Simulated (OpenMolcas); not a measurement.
**NaBr (SMILES [Na][Br]) at CCSD(T)/cc-pVTZ**

Aim: the vertical electron affinity of NaBr at CCSD(T)/cc-pVTZ, from 2 runs. 

The calculation is run with OpenMolcas 26.06.

**Experimental background.**

The values below are compiled figures from reference works for the free diatomic molecule, not for the rock-salt crystal. They serve as a general guide rather than as fine tests of a calculation.

The equilibrium bond length is $250.2\ \mathrm{pm}$ for $\mathrm{Na^{79}Br}$ [3]; a rounded value of $2.50\ \text{Å}$ is also given [2].

The electric dipole moment is listed as $9.09\ \mathrm{D}$ [2], as $9.12\ \mathrm{D}$ [4] and, for $\mathrm{Na^{79}Br}$, as $30.44 \times 10^{-30}\ \mathrm{C\,m}$ [3]. All three correspond to about $9.1\ \mathrm{D}$.

For the stretching vibration, the harmonic frequency is given as $302\ \mathrm{cm^{-1}}$ [6]. The value of $298.5\ \mathrm{cm^{-1}}$ for $\mathrm{Na^{79}Br}$ [3] is listed as a fundamental but is most likely a harmonic frequency too. Anharmonicity places the true fundamental roughly 2 to 3 $\mathrm{cm^{-1}}$ below the harmonic frequency, so both values are best compared with a calculated harmonic frequency.

The dissociation energy $D_e$ of $\mathrm{Na^{79}Br}$ to neutral atoms is $360\ \mathrm{kJ\,mol^{-1}}$ [3]. An experimental bond energy of $88.5\ \mathrm{kcal\,mol^{-1}}$ [5] is higher by about $10\ \mathrm{kJ\,mol^{-1}}$. Two corrections matter in a comparison with theory. Zero-point motion makes the energy measured from the lowest vibrational level about $2\ \mathrm{kJ\,mol^{-1}}$ smaller than $D_e$. Spin-orbit splitting in the free bromine atom lowers the dissociation limit, so that a calculation without it overestimates the dissociation energy by about $15\ \mathrm{kJ\,mol^{-1}}$.

The electron affinity of the molecule is $0.788 \pm 0.01\ \mathrm{eV}$ [1]. The nuclear quadrupole coupling constant of $^{79}\mathrm{Br}$ has a magnitude of about $58\ \mathrm{MHz}$ [7], a rounded older value.

Sources

[1] a printed reference work, on electron affinities of molecules and radicals
[2] a printed reference work, on thermodynamic properties and molecular dipole moments tables
[3] a printed reference work, on ionic bonding in gas-phase alkali halide molecules
[4] a printed reference work, on molecular shape, bond polarity and dipole moments
[5] a printed reference work, on polar covalence and bond energies of gaseous halides
[6] a printed reference work, on vibrational frequencies versus valence and coordination number
[7] a printed reference work, on nuclear quadrupole coupling in diatomic halides

The runs below aren't set against these values.

### 1 The molecule

The species is NaBr (2 atoms), meant as a singlet with charge 0. As SMILES, `[Na][Br]`. Geometry: a GFN2-xTB relaxation, a rough one for these elements and not checked as a minimum.

Bond lengths: Na1–Br2 2.494 Å.

### 2 The energy at CCSD(T)/cc-pVTZ

struct.xyz

```xyz
2

Na     1.061720    -0.377460     0.534650
Br    -1.061720     0.377460    -0.534650
```

job.input

```
&GATEWAY
BasLib = $CurrDir
Coord = struct.xyz
Basis = cc-pVTZ
Group = NoSym
&SEWARD
&SCF
PrOrbitals = 0
&RASSCF
FileOrb = $Project.ScfOrb
Spin = 1
Nactel = 0 0 0
Inactive = 23
Ras2 = 0
OutOrbitals = Canonical
OrbListing = Nothing
&MOTRA
JobIph
Frozen = 10
&CCSDT
CCT
Triples = 2
Iterations = 50
Extrapolation = 5 4
```

The basis set cc-pVTZ is read from a file made from the Basis Set Exchange's data (not shown).

Command:

```console
$ export MOLCAS_MEM=1860
$ pymolcas job.input > job.log
```

The program printed:

```text
--- Start Module: gateway ---
[...]
--- Stop Module: gateway /rc=_RC_ALL_IS_WELL_ ---
[...]
      Basis functions           77
[...]
       Convergence after   9 Iterations
[...]
::    Total SCF energy                              -2734.4050493738
[...]
      Total spin, S                                     0.0000000000
[...]
      Number of active orbitals                  0
[...]
      Spin quantum number                      0.0
[...]
      Active orbitals                            0
[...]
      Number of CSFs                             1
[...]
      Number of root(s) required                 1
[...]
      Convergence after  4 iterations
[...]
      Natural orbitals and occupation numbers for root  1
      ************************************************************************************************************************
      *                                                    Final results                                                     *
      ************************************************************************************************************************
[...]
::    RASSCF root number  1 Total energy:  -2734.40504937
[...]
      Total electronic charge=   46.000000
      Total            charge=   -0.000000
[...]
      Dipole Moment (debye):
      Origin of the operator (angstrom)=   -0.5827    0.2072   -0.2934
                   X=  7.9727E+00               Y= -2.8344E+00               Z=  4.0148E+00           Total=  9.3657E+00
      Quadrupole Moment (debye*angstrom):
[...]
--- Start Module: motra ---
[...]
      *** WARNING: Default frozen orbitals is overwritten by user input.
      *** Default values:  16
[...]
--- Stop Module: motra /rc=_RC_ALL_IS_WELL_ ---
--- Start Module: ccsdt ---
[...]
      Convergence after                    13  Iterations
      Total energy (diff) :   -2734.66111821      -0.00000003
[...]
 METHOD                       : CCSD+T(CCSD)+<T3(1)WT1> = CCSD(T)
[...]
       CCSD     =     -2734.6611182120437
[...]
--- Stop Module: ccsdt /rc=_RC_ALL_IS_WELL_ ---
[...]
```

Wall time 29 s (1 thread of Arm Neoverse V2, shared host); peak memory 0.44 GiB.

### 3 The doublet anion at the same level

struct.xyz is that of step 2.

job.inp

```
&GATEWAY
  BasLib = $CurrDir
  Coord = struct.xyz
  Basis = cc-pVTZ
  Group = NoSym

&SEWARD

&SCF
  UHF
  Charge = -1
  Spin = 2
  PrOrbitals = 0

&RASSCF
  FileOrb = $Project.UnaOrb
  Spin = 2
  Nactel = 1 0 0
  Inactive = 23
  Ras2 = 1
  OutOrbitals = Canonical
  OrbListing = Nothing

&MOTRA
  JobIph
  Frozen = 10

&CCSDT
  CCT
  Triples = 3
  Iterations = 50
  Extrapolation = 5 4
```

The basis set cc-pVTZ is read from a file made from the Basis Set Exchange's data (not shown).

Command:

```console
$ export MOLCAS_MEM=1860
$ pymolcas job.inp > job.log
```

The program printed:

```text
--- Start Module: gateway ---
[...]
--- Stop Module: gateway /rc=_RC_ALL_IS_WELL_ ---
[...]
      Basis functions           77
[...]
       Convergence after  15 Iterations
[...]
::    Total SCF energy                              -2734.4256331364
[...]
      Total spin, S                                     0.5000908937
[...]
      Number of active orbitals                  1
[...]
      Spin quantum number                      0.5
[...]
      Active orbitals                            1
[...]
      Number of CSFs                             1
[...]
      Number of root(s) required                 1
[...]
      Convergence after  5 iterations
[...]
      printout of CI-coefficients larger than  0.05 for root  1
      energy=   -2734.425598
      conf/sym  1     Coeff  Weight
             1  u   1.00000 1.00000
      Natural orbitals and occupation numbers for root  1
      sym 1:   1.000000
      ************************************************************************************************************************
      *                                                    Final results                                                     *
[...]
::    RASSCF root number  1 Total energy:  -2734.42559850
[...]
      Total electronic charge=   47.000000
      Total            charge=   -1.000000
[...]
      Dipole Moment (debye):
      Origin of the operator (angstrom)=   -0.5827    0.2072   -0.2934
                   X= -5.5983E+00               Y=  1.9903E+00               Z= -2.8191E+00           Total=  6.5764E+00
      Center of Charge (angstrom)
[...]
--- Start Module: motra ---
[...]
      *** WARNING: Default frozen orbitals is overwritten by user input.
      *** Default values:  16
[...]
--- Stop Module: motra /rc=_RC_ALL_IS_WELL_ ---
--- Start Module: ccsdt ---
[...]
      Convergence after                    13  Iterations
      Total energy (diff) :   -2734.68384996      -0.00000000
[...]
 METHOD                       : CCSD+T(CCSD)+<T3(1)WT1>+<T3(1)UT2> = CCSD(T)
[...]
       CCSD     =     -2734.6838499605401
[...]
--- Stop Module: ccsdt /rc=_RC_ALL_IS_WELL_ ---
[...]
```

Wall time 32 s (1 thread of Arm Neoverse V2, shared host); peak memory 0.44 GiB.

### 4 What came out

Level: CCSD(T)/cc-pVTZ, 10 core orbitals frozen.

| quantity | value |
| --- | --- |
| singlet NaBr: total energy | -2734.67001 Eh |
| singlet NaBr: dipole moment (mean-field density) | 9.37 D |
| singlet NaBr: HOMO energy (Hartree–Fock orbitals) | -8.98 eV |
| singlet NaBr: LUMO energy (Hartree–Fock orbitals) | -0.48 eV |
| singlet NaBr: HOMO–LUMO gap (Hartree–Fock orbitals) | 8.50 eV |
| singlet NaBr: correlation energy (10 core orbitals frozen) | -265.0 mEh |
| singlet NaBr: (T) correction | -8.89 mEh |
| doublet anion: total energy | -2734.69284 Eh |
| doublet anion: (T) correction | -8.99 mEh |
| vertical electron affinity (to the doublet anion) | 0.621 eV |

What this shows: At fixed nuclei the extra electron is bound by 0.62 eV (14.3 kcal/mol). The triples (singlet NaBr) make up 3.4 % of the correlation energy.
